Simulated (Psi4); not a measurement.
# SOF2 (thionyl fluoride): PBE/aug-cc-pVDZ

Aim: the vertical singlet–triplet gap of SOF2 (thionyl fluoride) at PBE/aug-cc-pVDZ, from 2 runs. 

The results are computed with Psi4 1.11.

2 further runs of the same task are left out: 2 set aside as unsound or not needed.

**What is known from experiment.**

Rotational spectroscopy of the gas gives, in the A-reduction, $A = 8614.8$ MHz, $B = 8356.95$ MHz and $C = 4952.94$ MHz, as compiled in a reference work [4]. These constants include vibrational averaging, which usually leaves them a few tenths of a percent below those of the static equilibrium structure. That difference far exceeds the last digits quoted, so a calculation without vibrational corrections should not be judged by them.

The molecule is pyramidal, with sulfur at the apex. Compiled bond lengths are $141.2$ pm for S–O [1] and $1.585 \pm 0.005$ Å for S–F [2]. The F–S–O angle is $106.8^\circ$ [1] and the F–S–F angle $92.8 \pm 1^\circ$ [2]. A rigid molecule built from these four values, with the most abundant isotopes, reproduces the three rotational constants to roughly $0.1\,\%$. This shows that the figures are mutually consistent, but not that they are independent.

The total dipole moment is $1.63$ D, also a compiled value [3]. By symmetry it lies in the mirror plane that contains the S–O bond.

The F 1s binding energy depends most on an outside calibration. Gas-phase photoelectron spectroscopy with Mg K$\alpha$ radiation puts it at $693.6$ eV, on a scale where F 1s of CHF$_3$ lies at $694.4$ eV [5]. Any revision of that reference moves the value equally. A Hartree–Fock orbital energy omits the relaxation around the core hole and so overestimates the binding energy.

Sources

[1] a printed reference work, on bond angles and electron pair repulsion in molecules
[2] a printed reference work, on bond lengths and angles of inorganic molecules
[3] a printed reference work, on dielectric and dipole properties of inorganic substances
[4] a printed reference work, on rotational and centrifugal distortion constants of asymmetric rotors
[5] a printed reference work, on fluorine core-level binding energies from photoelectron spectroscopy

The runs below aren't set against these values.

## 1. The molecule

The species is SOF2 (4 atoms), meant as a singlet with charge 0. SMILES: `O=S(F)F`. Geometry: relaxed at PBE0-D4/def2-TZVP.

Bond lengths: O1–S2 1.419 Å, S2–F3 1.588 Å, S2–F4 1.588 Å. Angles: O1–S2–F3 106.5°, O1–S2–F4 106.4°, F3–S2–F4 93.0°.

## 2. Energy and forces at PBE/aug-cc-pVDZ

run.py reads:

```python
import numpy as np
from ase.calculators.psi4 import Psi4
from ase import Atoms

a = Atoms(['O', 'S', 'F', 'F'], positions=[
    [0.932400, 0.066600, -1.017800],
    [-0.151300, -0.426200, -0.245700],
    [-1.124400, 0.804200, 0.000400],
    [0.343300, -0.444600, 1.263100],
])
calc = Psi4(atoms=a, method='pbe', basis='aug-cc-pVDZ', memory='1600MB', num_threads=1, charge=0, multiplicity=1, label='calc')
calc.psi4.set_options({'puream': True, 'e_convergence': 1e-09, 'd_convergence': 1e-08, 'scf_type': 'pk', 'dft_radial_points': 99, 'dft_spherical_points': 590})
a.calc = calc

forces = a.get_forces()
print(f'energy: {a.get_potential_energy():.6f} eV')
print('forces / eV A^-1')
print(np.round(forces, 5))
```

Run with:

```bash
$ python run.py
```

calc.dat:

```text
[...]
  Running in c1 symmetry.
[...]
  Nuclear repulsion =  193.929517133174812
[...]
  Multiplicity = 1
[...]
  Nalpha       = 21
  Nbeta        = 21
[...]
    Number of basis functions: 96
[...]
   @RKS iter   1:  -672.41371631911284    3.96989e-01   8.85112e-03 ADIIS/DIIS
[...]
   @RKS iter  13:  -672.68030412270377   -4.32010e-12   2.09951e-09 DIIS
[...]
    Orbital Energies [Eh]
    ---------------------
    Doubly Occupied:
       1A    -88.312042     2A    -24.340383     3A    -24.340370
       4A    -18.824314     5A     -7.899255     6A     -5.922889
       7A     -5.922233     8A     -5.912608     9A     -1.209731
      10A     -1.149444    11A     -1.030891    12A     -0.671511
      13A     -0.550409    14A     -0.510701    15A     -0.482439
      16A     -0.435069    17A     -0.422037    18A     -0.399666
      19A     -0.367072    20A     -0.344745    21A     -0.300675
[...]
  @RKS Final Energy:  -672.68030412270377
   => Energetics <=
    Nuclear Repulsion Energy =            193.9295171331748122
    One-Electron Energy =               -1315.6011942681871005
    Two-Electron Energy =                 503.7776770656831218
    DFT Exchange-Correlation Energy =     -54.7863040533746286
    Empirical Dispersion Energy =           0.0000000000000000
    VV10 Nonlocal Energy =                  0.0000000000000000
    Total Energy =                       -672.6803041227037738
[...]
 Multipole Moments:
 ------------------------------------------------------------------------------------
     Multipole            Electronic (a.u.)      Nuclear  (a.u.)        Total (a.u.)
 ------------------------------------------------------------------------------------
 L = 1.  Multiply by 2.5417464519 to convert [e a0] to [Debye]
 Dipole X            :         -1.0321348            0.6345250           -0.3976098
 Dipole Y            :          0.0197127           -0.4738255           -0.4541128
 Dipole Z            :          1.2189859           -1.2061231            0.0128628
 Magnitude           :                                                    0.6037196
[...]
  -Total Gradient:
     Atom            X                  Y                   Z
    ------   -----------------  -----------------  -----------------
       1       -0.065227983618    -0.028818453090     0.047321151083
       2        0.047135985836     0.070716190312     0.015125129129
       3        0.036238939519    -0.044058170174    -0.007800082006
       4       -0.018141470202     0.002226378619    -0.054585374145
[...]
```

The script printed:

```text
energy: -18304.563426 eV
forces / eV A^-1
[[ 3.35416  1.4819  -2.43335]
 [-2.42383 -3.63637 -0.77777]
 [-1.86348  2.26556  0.4011 ]
 [ 0.93287 -0.11448  2.80689]]
```

Wall time 27 s (1 thread of Intel Xeon Platinum 8488C (Sapphire Rapids), shared host); peak memory 0.8 GiB.

## 3. The triplet: a single-point energy at UPBE/aug-cc-pVDZ

calc.py reads:

```python
import psi4

psi4.set_memory('1600 MB')
psi4.set_num_threads(1)
psi4.set_output_file('psi4.out', False)

geom = psi4.geometry("""
0 3
O      0.932400     0.066600    -1.017800
S     -0.151300    -0.426200    -0.245700
F     -1.124400     0.804200     0.000400
F      0.343300    -0.444600     1.263100
symmetry c1
""")

options = {'basis': 'aug-cc-pVDZ', 'reference': 'uks', 'puream': True, 'e_convergence': 1e-09, 'd_convergence': 1e-08, 'scf_type': 'pk', 'dft_radial_points': 99, 'dft_spherical_points': 590, 'maxiter': 100}
psi4.set_options(options)

result, w = psi4.energy("pbe", molecule=geom, return_wfn=True)
print(f'pbe energy: {result:.10f} Eh')
```

Run with:

```bash
$ python calc.py
```

psi4.out:

```text
[...]
  Running in c1 symmetry.
[...]
  Nuclear repulsion =  193.929517133174812
[...]
  Multiplicity = 3
[...]
  Nalpha       = 22
  Nbeta        = 20
[...]
    Number of basis functions: 96
[...]
   @UKS iter   1:  -672.24321603303497    5.67489e-01   8.18563e-03 DIIS/ADIIS
[...]
   @UKS iter  15:  -672.48127396485904   -5.68434e-13   4.78642e-09 DIIS
[...]
   @S^2 Observed:                2.003273563E+00
[...]
    Orbital Energies [Eh]
    ---------------------
    Alpha Occupied:
       1A    -88.303261     2A    -24.349251     3A    -24.349234
       4A    -18.860176     5A     -7.893827     6A     -5.917662
       7A     -5.914125     8A     -5.911723     9A     -1.220411
      10A     -1.159673    11A     -1.059094    12A     -0.691881
      13A     -0.561812    14A     -0.532646    15A     -0.502926
      16A     -0.448203    17A     -0.434024    18A     -0.406904
      19A     -0.390543    20A     -0.362997    21A     -0.347908
      22A     -0.107432
    Alpha Virtual:
      23A     -0.064380    24A     -0.004469    25A      0.002621
[...]
  @UKS Final Energy:  -672.48127396485904
   => Energetics <=
    Nuclear Repulsion Energy =            193.9295171331748122
    One-Electron Energy =               -1315.1937705008651847
    Two-Electron Energy =                 503.5719569589098228
    DFT Exchange-Correlation Energy =     -54.7889775560785353
    Empirical Dispersion Energy =           0.0000000000000000
    VV10 Nonlocal Energy =                  0.0000000000000000
    Total Energy =                       -672.4812739648590423
[...]
 Multipole Moments:
 ------------------------------------------------------------------------------------
     Multipole            Electronic (a.u.)      Nuclear  (a.u.)        Total (a.u.)
 ------------------------------------------------------------------------------------
 L = 1.  Multiply by 2.5417464519 to convert [e a0] to [Debye]
 Dipole X            :         -0.8879916            0.6345250           -0.2534666
 Dipole Y            :          0.2502100           -0.4738255           -0.2236155
 Dipole Z            :          1.2795149           -1.2061231            0.0733918
 Magnitude           :                                                    0.3458837
[...]
```

Standard output:

```text
pbe energy: -672.4812739649 Eh
```

Run time: 23 s. Hardware: 1 thread of Intel Xeon Platinum 8488C (Sapphire Rapids), shared host; peak memory 0.76 GiB.

## 4. Results

At PBE/aug-cc-pVDZ:

| quantity | value |
| --- | --- |
| singlet: total energy | -672.68030 Eh |
| singlet: dipole moment | 1.53 D |
| singlet: HOMO energy | -8.18 eV |
| singlet: LUMO energy | -2.31 eV |
| singlet: HOMO–LUMO gap | 5.87 eV |
| singlet: largest force on an atom | 4.439 eV/Å |
| triplet: total energy | -672.48127 Eh |
| triplet: dipole moment | 0.88 D |
| triplet: HOMO energy (highest over α and β) | -2.92 eV |
| triplet: ⟨S²⟩ | 2.003 |
| vertical energy of the triplet above the singlet | 5.416 eV |

In words: At this shape the triplet lies 5.42 eV (125 kcal/mol) above the singlet. The largest force (singlet) is 4.44 eV/Å: the shape isn't a stationary point for this species at this level.
